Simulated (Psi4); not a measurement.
# M06-2X/def2-TZVPPD (core potential) run of H2Te (hydrogen telluride)

Aim: the vertical singlet–triplet gap of H2Te (hydrogen telluride) at M06-2X/def2-TZVPPD (core potential), from 2 runs. 

The results are computed with Psi4 1.11.

**Experimental background.**

Hydrogen telluride, H₂Te: measured properties of the free molecule

Q: How long is the Te–H bond?
A: Reference works give 1.653 Å for the gas, an r₀ value for the ground state from infrared spectroscopy [1], and 1.658 Å [5]. A third compiled figure, 169 pm [6], is old and too long; the usual length is about 1.66 Å. The two shorter values suit a general check of a computed geometry, but their 0.005 Å difference is not a fine test.

Q: What is the H–Te–H angle?
A: It is close to a right angle. Compiled values for the gas are 90.3° [2] and, for the r₀ structure, 90.2° [4]. An older value of 89.5 ± 1° [3] covers both within its uncertainty.

Q: What are the rotational constants?
A: For the ground vibrational level, a reference work lists A₀ = 6.248, B₀ = 6.097 and C₀ = 3.036 cm⁻¹ [4]. A₀ and B₀ differ by only 0.151 cm⁻¹, so the molecule is close to an oblate symmetric top.

Q: Where does the bending vibration lie?
A: The compiled value for ν₂ in the electronic ground state, X ¹A₁, is 860.79 cm⁻¹, from infrared spectroscopy of the gas [1]. This is an observed, anharmonic frequency; a calculated harmonic one should lie higher, by roughly 2 %.

Q: How much energy removes the first electron?
A: The first ionisation potential is 9.138 eV, a reference-work value taken from the limit of a Rydberg series in the ultraviolet absorption of the gas [1]. The matching calculated quantity is the energy difference between ion and molecule, not an orbital energy.

Sources

[1] a printed reference work, on molecular constants of electronic states of triatomic hydrides
[2] a printed reference work, on bond lengths and angles of gas-phase molecules
[3] a printed reference work, on bond angles and ionic crystal lattice energies
[4] a printed reference work, on rotational constants and geometry of small molecules
[5] a printed reference work, on equilibrium geometries of small hydride molecules
[6] a printed reference work, on bonding and hybridisation in main-group hydrides

This is context; the session makes no direct comparison.

## 1. Starting point

H2Te: 3 atoms, total charge 0, spin state singlet. As SMILES, `[TeH2]`. The shape is that of a PBE0-D4/def2-TZVP optimisation.

Bond lengths: Te1–H2 1.656 Å, Te1–H3 1.656 Å. Angles: H2–Te1–H3 90.4°.

## 2. Energy and forces at M06-2X/def2-TZVPPD (core potential)

Input file h2te_ase.py:

```python
import numpy as np
from ase.calculators.psi4 import Psi4
from ase import Atoms

mol = Atoms(['Te', 'H', 'H'], positions=[
    [0.579000, -0.464000, 0.259000],
    [0.251700, 1.159200, 0.266100],
    [-0.841600, -0.760100, -0.538300],
])
calc = Psi4(atoms=mol, method='m06-2x', basis='def2-TZVPPD', memory='1600MB', num_threads=1, charge=0, multiplicity=1, label='calc', reference='rks')
calc.psi4.set_options({'puream': True, 'e_convergence': 1e-09, 'd_convergence': 1e-08, 'scf_type': 'pk', 'dft_radial_points': 99, 'dft_spherical_points': 590})
mol.calc = calc

forces = mol.get_forces()
print(f'energy: {mol.get_potential_energy():.6f} eV')
print('forces / eV A^-1')
print(np.round(forces, 5))
```

The run is started by

```console
python h2te_ase.py
```

calc.dat:

```text
[...]
    !!!  WARNING: ECP capability is in beta. Please check occupations closely.  !!!
[...]
  Running in c1 symmetry.
[...]
  Nuclear repulsion =   15.565328682154322
[...]
  Multiplicity = 1
[...]
  Nalpha       = 13
  Nbeta        = 13
[...]
    Number of basis functions: 93
[...]
   @RKS iter   1:  -268.80312678808417   -1.77173e+00   9.00678e-03 ADIIS/DIIS
[...]
   @RKS iter  10:  -269.12055997593950   -1.68257e-11   6.50586e-09 DIIS
[...]
    Orbital Energies [Eh]
    ---------------------
    Doubly Occupied:
       1A     -6.519239     2A     -4.624888     3A     -4.620777
       4A     -4.613223     5A     -1.747294     6A     -1.743747
       7A     -1.736864     8A     -1.733402     9A     -1.733364
      10A     -0.723024    11A     -0.439516    12A     -0.389601
      13A     -0.283037
[...]
  @RKS Final Energy:  -269.12055997593950
   => Energetics <=
    Nuclear Repulsion Energy =             15.5653286821543215
    One-Electron Energy =                -499.1867482720342650
    Two-Electron Energy =                 224.8605292411426149
    DFT Exchange-Correlation Energy =     -10.3596696272021394
    Empirical Dispersion Energy =           0.0000000000000000
    VV10 Nonlocal Energy =                  0.0000000000000000
    Total Energy =                       -269.1205599759395000
[...]
 Multipole Moments:
 ------------------------------------------------------------------------------------
     Multipole            Electronic (a.u.)      Nuclear  (a.u.)        Total (a.u.)
 ------------------------------------------------------------------------------------
 L = 1.  Multiply by 2.5417464519 to convert [e a0] to [Debye]
 Dipole X            :          2.5986711           -2.6469718           -0.0483007
 Dipole Y            :         -1.9731058            2.0097238            0.0366180
 Dipole Z            :          1.1748145           -1.1966572           -0.0218427
 Magnitude           :                                                    0.0644278
[...]
  -Total Gradient:
     Atom            X                  Y                   Z
    ------   -----------------  -----------------  -----------------
       1        0.001538862986    -0.001209300142     0.000691088117
       2       -0.000601955992     0.000927974094    -0.000219057687
       3       -0.000934243313     0.000280408699    -0.000470701544
[...]
```

The script printed:

```text
energy: -7323.143445 eV
forces / eV A^-1
[[-0.07913  0.06218 -0.03554]
 [ 0.03095 -0.04772  0.01126]
 [ 0.04804 -0.01442  0.0242 ]]
```

It took 14 s on 1 thread of Intel Xeon 6975P-C (Granite Rapids), shared host; peak memory 0.91 GiB.

## 3. The triplet: a single-point energy at UM06-2X/def2-TZVPPD (core potential)

Input file h2te.in:

```
memory 1600 mb

molecule molecule1 {
  0 3
  Te     0.579000    -0.464000     0.259000
  H      0.251700     1.159200     0.266100
  H     -0.841600    -0.760100    -0.538300
  units angstrom
  symmetry c1
}

set globals {
  basis def2-TZVPPD
  reference uks
  puream true
  e_convergence 1e-09
  d_convergence 1e-08
  scf_type pk
  dft_radial_points 99
  dft_spherical_points 590
  maxiter 200
}

energy('m06-2x')
```

The run is started by

```console
psi4 -i h2te.in -o h2te.out -n 1
```

h2te.out:

```text
[...]
    !!!  WARNING: ECP capability is in beta. Please check occupations closely.  !!!
[...]
  Running in c1 symmetry.
[...]
  Nuclear repulsion =   15.565328682154320
[...]
  Multiplicity = 3
[...]
  Nalpha       = 14
  Nbeta        = 12
[...]
    Number of basis functions: 93
[...]
   @UKS iter   1:  -268.72384356686547   -1.65487e+00   8.20408e-03 ADIIS/DIIS
[...]
   @UKS iter  17:  -268.98663741376708   -6.42331e-12   3.30093e-09 DIIS
[...]
   @S^2 Observed:                2.009609080E+00
[...]
    Orbital Energies [Eh]
    ---------------------
    Alpha Occupied:
       1A     -6.557675     2A     -4.666101     3A     -4.654683
       4A     -4.654615     5A     -1.786854     6A     -1.782940
       7A     -1.781918     8A     -1.776407     9A     -1.772584
      10A     -0.774595    11A     -0.465873    12A     -0.420454
      13A     -0.353874    14A     -0.136589
    Alpha Virtual:
      15A      0.002278    16A      0.016882    17A      0.017974
      18A      0.019471    19A      0.059008    20A      0.092957
      21A      0.094460    22A      0.096206    23A      0.159691
      24A      0.163250    25A      0.183693    26A      0.194985
[...]
  @UKS Final Energy:  -268.98663741376708
   => Energetics <=
    Nuclear Repulsion Energy =             15.5653286821543198
    One-Electron Energy =                -498.2436164642254539
    Two-Electron Energy =                 224.0608433803168680
    DFT Exchange-Correlation Energy =     -10.3691930120127882
    Empirical Dispersion Energy =           0.0000000000000000
    VV10 Nonlocal Energy =                  0.0000000000000000
    Total Energy =                       -268.9866374137670277
[...]
 Multipole Moments:
 ------------------------------------------------------------------------------------
     Multipole            Electronic (a.u.)      Nuclear  (a.u.)        Total (a.u.)
 ------------------------------------------------------------------------------------
 L = 1.  Multiply by 2.5417464519 to convert [e a0] to [Debye]
 Dipole X            :          2.8777412           -2.8980308           -0.0202896
 Dipole Y            :         -2.0056893            2.0196176            0.0139283
 Dipole Z            :         -0.0000000           -0.0000000           -0.0000000
 Magnitude           :                                                    0.0246103
[...]
```

Wall time 22 s (1 thread of Intel Xeon 6975P-C (Granite Rapids), shared host); peak memory 0.88 GiB.

## 4. Results

Level: M06-2X/def2-TZVPPD (core potential).

```
                                        quantity          value
                           singlet: total energy  -269.12056 Eh
                          singlet: dipole moment         0.16 D
                            singlet: HOMO energy       -7.70 eV
                            singlet: LUMO energy       -0.01 eV
                          singlet: HOMO–LUMO gap        7.70 eV
               singlet: largest force on an atom     0.107 eV/Å
                           triplet: total energy  -268.98664 Eh
                          triplet: dipole moment         0.06 D
     triplet: HOMO energy (highest over α and β)       -3.72 eV
                                   triplet: ⟨S²⟩          2.010
vertical energy of the triplet above the singlet       3.644 eV
```

At this shape the triplet lies 3.64 eV (84 kcal/mol) above the singlet.
